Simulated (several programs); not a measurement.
# Many methods on one cell: SiC (wurtzite)

Measured values to be reproduced:
- volume: 10.34 Å³ an atom (from the lattice constants; hexagonal a; a printed reference work on structure and properties of silicon carbide ceramics)

SiC (wurtzite), relaxed with r2SCAN in the unnamed code, was computed with several methods. Space group P6_3mc (No. 186), hexagonal; conventional cell a = 3.075 Å, c = 5.048 Å, 10.34 Å³ an atom. Si is surrounded by 4 C at 1.88–1.90 Å; C is surrounded by 4 Si at 1.88–1.90 Å. Spin-unpolarised throughout.

```
Si C
1.0
     3.07536    0.00000    0.00000
    -1.53768    2.66334    0.00000
     0.00000    0.00000    5.04811
Si C
2 2
Direct
  0.33333 0.66667 0.99959
  0.66667 0.33333 0.49959
  0.33333 0.66667 0.37541
  0.66667 0.33333 0.87541
```

Gaps and times are for a single point on this cell; volume and bulk modulus come from each method's own relaxation or energy curve at fixed shape, which is too stiff where a cell has free coordinates or axes. Times are rough, from shared hosts (Arm Neoverse V2; Intel Xeon 6975P-C; Intel Xeon Platinum 8259CL CPU @ 2.50GHz), and each method has its own mesh and cell size. A double dagger marks a value from a curve with shape and coordinates held. A star marks a curve whose lowest point is an end point. PM6 (MOPAC), PM7 (MOPAC), GFN1-xTB (tblite), GFN2-xTB (tblite) treat a cluster of cells at its zone centre, which samples few k points: where these miss a band edge, the gap comes out too large for that reason alone. Gaps from k meshes are read at a limited set of points (mesh, symmetry points, PBE's band edges), so each method's own least gap may be somewhat smaller. Force fields have no electrons; where one was fitted to this phase, its volume and modulus reflect the fit. xTB and the PM methods were fitted mostly to molecules, and can miss a solid's gap by electronvolts. Minimal bases can be far off for gaps. Times of the plane-wave ladder aren't listed, since it ran on unlike processors and cards. GLLB-SC's gap includes the derivative discontinuity. G0W0 is at finite bands, cutoff and mesh. d marks a direct gap, i an indirect one (no mark: not told apart), a dash a value that wasn't computed or didn't pass its checks.

| method | kind | gap (eV) | own volume (Å³/atom) | bulk modulus (GPa) | atoms computed | processor time |
| --- | --- | --- | --- | --- | --- | --- |
| PBEsol | semilocal | – | 10.34 | – | 4 | – |
| SiC_Erhart-Albe.tersoff (LAMMPS) | force field | – | 10.36 | 224‡ | 4 | – |
| SiC.vashishta (LAMMPS) | force field | – | 10.17 | 234‡ | 4 | – |
| SiCGe.tersoff (LAMMPS) | force field | – | 10.09 | – | 4 | – |
| light PBE (260 eV and a coarse mesh) | light plane-wave | 2.24 i | – | – | 4 | 0.95 s |
| non-self-consistent DFTB (CP2K) | tight binding | 7.45 d | – | – | 4 | – |
| LDA | semilocal | 2.16 i | 10.14 | – | 4 | – |
| PBE | semilocal | 2.28 i | 10.50 | 213‡ | 4 | – |
| r2SCAN | semilocal | 2.65 i | 10.34 | 228‡ | 4 | – |
| PBE/SZV (CP2K) | small basis | 6.20 i | 11.28*‡ | 199*‡ | 4 | – |
| GLLB-SC (GPAW) | model potential | 3.82 | – | – | 4 | – |
| GFN1-xTB (tblite) | tight binding | 3.39 | 11.33*‡ | 202*‡ | cluster | – |
| LC-ωPBE | hybrid | 7.94 i | – | – | 4 | – |
| PM7 (MOPAC) | semi-empirical | 7.61 | 11.18‡ | 345‡ | cluster | – |
| GFN2-xTB (tblite) | tight binding | 3.00 | – | – | cluster | – |
| PBE/single zeta (GPAW) | small basis | 4.48 i | – | – | 4 | – |
| HSE06 | hybrid | 3.16 i | 10.28 | – | 4 | – |
| PBE0 | hybrid | 3.88 i | – | – | 4 | – |
| PBE/DZVP (CP2K) | small basis | 2.33 i | 10.46‡ | 214‡ | 4 | – |
| G0W0@LDA (140 eV screening cutoff) | many-body | 3.04 | – | – | 4 | – |
| r2SCANh | hybrid | 3.23 i | – | – | 4 | – |
| PM6 (MOPAC) | semi-empirical | 11.48 | – | – | cluster | – |
| DDH-PBE0 | hybrid | 3.18 i | – | – | 4 | – |
| G0W0@PBE (260 eV screening cutoff) | many-body | 3.21 | – | – | 4 | – |
| G0W0@PBE0 (180 eV screening cutoff) | many-body | 3.68 | – | – | 4 | – |
| G0W0@r2SCAN (180 eV screening cutoff) | many-body | 3.30 | – | – | 4 | – |
| G0W0@HSE06 (180 eV screening cutoff) | many-body | 3.51 | – | – | 4 | – |

Against HSE06 (3.16 eV) and with closed or daggered gaps left aside, the nearest gap at the points sampled is that of DDH-PBE0 (+0.02 eV) and the farthest that of PM6 (MOPAC) (+8.32 eV). HSE06 is only a yardstick of convenience, and nearness to it can be luck.

Volumes against r2SCAN's: PBEsol 0.0 %, SiC_Erhart-Albe.tersoff (LAMMPS) +0.2 %, SiC.vashishta (LAMMPS) -1.6 %, SiCGe.tersoff (LAMMPS) -2.4 %, LDA -1.9 %, PBE +1.6 %, HSE06 -0.5 %.

Comparison with experiment:
- Volume, measured 10.34 Å³ an atom: PBEsol 0.0 %, SiC_Erhart-Albe.tersoff (LAMMPS) +0.1 %, SiC.vashishta (LAMMPS) -1.7 %, SiCGe.tersoff (LAMMPS) -2.5 %, LDA -1.9 %, PBE +1.5 %, r2SCAN -0.1 %, HSE06 -0.6 %.
The calculations are for a static lattice; samples hold vibrations, temperature and, in optical gaps, excitons. A measured value is shown where most reports agree with it, and only for the quantities listed.
